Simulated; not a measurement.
# CF2 (SMILES F[C]F) at BCCD(T)/pc-2 (sfX2C, start density atoms)

What is the vertical singlet–triplet gap of CF2 at BCCD(T)/pc-2 (sfX2C, start density atoms)? 

The results are computed with an electronic-structure code.

10 further runs of the same task are left out: 2 for a known fault of the program, 1 that didn't finish, 7 set aside as unsound or not needed. Runs told in other sessions of the task aren't counted.

**What is known from experiment.**

Difluorocarbene is a bent triatomic molecule with a singlet ground state, X ¹A₁. The values below are for the gas and come from reference works.

The rotational constants of the ground vibrational level are A₀ = 2.947 cm⁻¹, B₀ = 0.417 cm⁻¹ and C₀ = 0.365 cm⁻¹ [6], which make the molecule a nearly prolate asymmetric top. The F–C–F angle is 104.9° in the r₀ structure [6], an effective geometry that includes zero-point motion. The electric dipole moment is given as 0.47 D [4] and 0.46 D [5].

The enthalpy of formation from the elements, derived from a photoionization onset, is −199.7 ± 5.6 kJ/mol at 0 K and −199.2 ± 5.6 kJ/mol at 298 K [1]. Another compiled value at 298 K is −194.1 ± 9.2 kJ/mol [3], which agrees within the uncertainties. An old value for 0 K, −43.6 ± 1.5 kcal/mol [2], or about −180 kJ/mol, is less negative than later work indicates, and its stated uncertainty should not be relied on. In a comparison made through atomization energies, the zero-point energy of CF₂, roughly 18 kJ/mol, has to be subtracted from the static binding energy; it is larger than any of these uncertainties.

The electron affinity is listed as 0.165 ± 0.01 eV [8]. This is an older value, and later work gives about 0.18 eV.

In fluorocarbon plasmas, CF₂ has been detected by laser-induced fluorescence with excitation at 226 nm in the A ¹B₁ ← X ¹A₁ system [7]. That wavelength pumps a high vibronic band. It is neither the absorption maximum nor the band origin, which lies near 270 nm, and so is not a vertical or adiabatic excitation energy.

Sources

[1] a printed reference work, on dissociative photoionization thermochemistry of fluorinated ethenes
[2] a printed reference work, on enthalpies of formation of small gas molecules
[3] a printed reference work, on heats of formation of free radicals
[4] a printed reference work, on electric dipole moments of small molecules
[5] a printed reference work, on gas-phase electric dipole moments of small molecules
[6] a printed reference work, on rotational constants and geometry of small molecules
[7] a printed reference work, on laser-induced fluorescence detection of plasma species
[8] a printed reference work, on electron affinities of molecules and radicals

The runs below aren't set against these values.

## Step 1: The system as given

The species is CF2 (3 atoms), meant as a singlet with charge 0. SMILES: `F[C]F`. Geometry: relaxed at PBE0-D4/def2-TZVP.

Bond lengths: F1–C2 1.296 Å, C2–F3 1.296 Å. Angles: F1–C2–F3 104.7°.

## Step 2: A single-point energy at BCCD(T)/pc-2 (sfX2C, start density atoms)

Contents of run.yaml:

```yaml
crystal:
  periodic: [false, false, false]
  atoms:
    - {symbol: F, position_ang: [0.316310, 0.971410, 0.281600]}
    - {symbol: C, position_ang: [0.382340, -0.318520, 0.175150]}
    - {symbol: F, position_ang: [-0.698640, -0.652890, -0.456750]}
basis:
  gaussian:
    orbitals: pc-2.json
hamiltonian:
  pseudopotentials: {relativity: scalar}
correlation:
  method: bccd_t
  electrons: outside_noble_gas
```

The basis set pc-2 is read from a file made from the Basis Set Exchange's data (not shown).

On the command line:

```console
$ dft run run.yaml --threads 1 --pin off --max-ram 3480MiB --events-out events.jsonl --progress --plain --runs-dir runs
```

The program printed:

```text
Warning: RAYON_NUM_THREADS=1 ignored (pool sized by the plan → 1); use --threads N
Functional definition: HF
  name "HF"
  exchange = exact_x
  correlation = 0
580 factors; integrals over basis functions are off by at most 1.5e-3 eV
mean field evaluation 1: about -6445.9017 eV, gradient 3.0e1 eV
mean field evaluation 2: about -6445.9068 eV, gradient 3.0e1 eV
mean field evaluation 4: about -6447.4617 eV, gradient 2.8e0 eV
mean field evaluation 8: about -6447.4976 eV, gradient 3.1e-4 eV
mean field evaluation 16: about -6447.4909 eV, gradient 2.1e-1 eV
mean field -6447.49762892 eV, -236.9411675919 hartree, gradient 2.2e-6 eV, S^2 0.000000; 0 other end points of the search recorded, 0 dependent functions left out; unrestricted orbitals would lower it
3 core orbitals not correlated: weight in the atoms' cores, before any rotation towards them, 1.000 or more for the frozen orbitals, at most 0.000 for the correlated occupied ones
reference -6447.49762892 eV, -236.9411675919 hartree; 9, 9 occupied and 78, 78 virtual orbitals, 580 factors
second order -16.60621835 eV of doubles, -0.00000000 eV of singles
cycle   1  -16.32228507 eV  change    2.8e-1 eV  update   1.0e-1
cycle   2  -16.72658860 eV  change   -4.0e-1 eV  update   3.9e-2
cycle   3  -16.84490014 eV  change   -1.2e-1 eV  update   2.0e-2
cycle   4  -16.81717723 eV  change    2.8e-2 eV  update   5.7e-3
cycle   5  -16.81074612 eV  change    6.4e-3 eV  update   1.8e-3
cycle   6  -16.81108663 eV  change   -3.4e-4 eV  update   5.3e-4
cycle   7  -16.81093684 eV  change    1.5e-4 eV  update   1.4e-4
cycle   8  -16.81079534 eV  change    1.4e-4 eV  update   3.3e-5
cycle   9  -16.81079988 eV  change   -4.5e-6 eV  update   1.1e-5
cycle  10  -16.81080110 eV  change   -1.2e-6 eV  update   3.9e-6
perturbative correction -0.65203154 eV, -0.0239617170 hartree
Total energy: -6464.96046155 eV, -237.5829148544 hartree
Relativity: scalar
```

It took 3.6 s on 1 thread of Arm Neoverse V1, shared host; peak memory 0.29 GiB.

## Step 3: The triplet at the same level

Changes to run.yaml since step 2:

```diff
@@ -9,2 +9,5 @@
     orbitals: pc-2.json
+magnetization:
+  spin_polarized: false
+  initial_magnetization: 2
 hamiltonian:
```

The basis set pc-2 is read from a file made from the Basis Set Exchange's data (not shown).

On the command line:

```console
$ dft run run.yaml --threads 1 --pin off --max-ram 3480MiB --events-out events.jsonl --progress --plain --runs-dir runs
```

The program printed, cut to the lines that bear on the results:

```text
Warning: RAYON_NUM_THREADS=1 ignored (pool sized by the plan → 1); use --threads N
[... 2 set-up lines as earlier in the session ...]
[...]
580 factors; integrals over basis functions are off by at most 1.5e-3 eV
[...]
mean field -6445.73786028 eV, -236.8764972874 hartree, gradient 4.5e-6 eV, S^2 2.000000; 0 other end points of the search recorded, 0 dependent functions left out
3 core orbitals not correlated: weight in the atoms' cores, before any rotation towards them, 1.000 or more for the frozen orbitals, at most 0.000 for the correlated occupied ones
reference -6445.73786028 eV, -236.8764972874 hartree; 10, 8 occupied and 77, 79 virtual orbitals, 580 factors
second order -15.66335081 eV of doubles, -0.06369399 eV of singles
cycle   1  -15.56085505 eV  change    1.7e-1 eV  update   8.6e-2
[...]
cycle  10  -15.93284420 eV  change   -8.8e-6 eV  update   2.0e-5
perturbative correction -0.53590246 eV, -0.0196940522 hartree
Total energy: -6462.20660694 eV, -237.4817125642 hartree
Relativity: scalar
```

It took 10 s on 1 thread of Arm Neoverse V1, shared host; peak memory 0.55 GiB.

## Step 4: What came out

Level: BCCD(T)/pc-2 (sfX2C, start density atoms), 3 core orbitals frozen.

| quantity | value |
| --- | --- |
| singlet: total energy | -237.58291 Eh |
| singlet: correlation energy (3 core orbitals frozen) | -641.7 mEh |
| singlet: (T) correction | -23.96 mEh |
| triplet: total energy | -237.48171 Eh |
| triplet: correlation energy (3 core orbitals frozen) | -605.2 mEh |
| triplet: (T) correction | -19.69 mEh |
| triplet: ⟨S²⟩ of the reference determinant | 2.000 |
| vertical energy of the triplet above the singlet | 2.754 eV |

In words: At this shape the triplet lies 2.75 eV (266 kJ/mol) above the singlet. The restricted solution (singlet) is unstable to spin breaking: an unrestricted one lies lower. The triples (singlet) make up 3.7 % of the correlation energy. The triples (triplet) make up 3.3 % of the correlation energy.
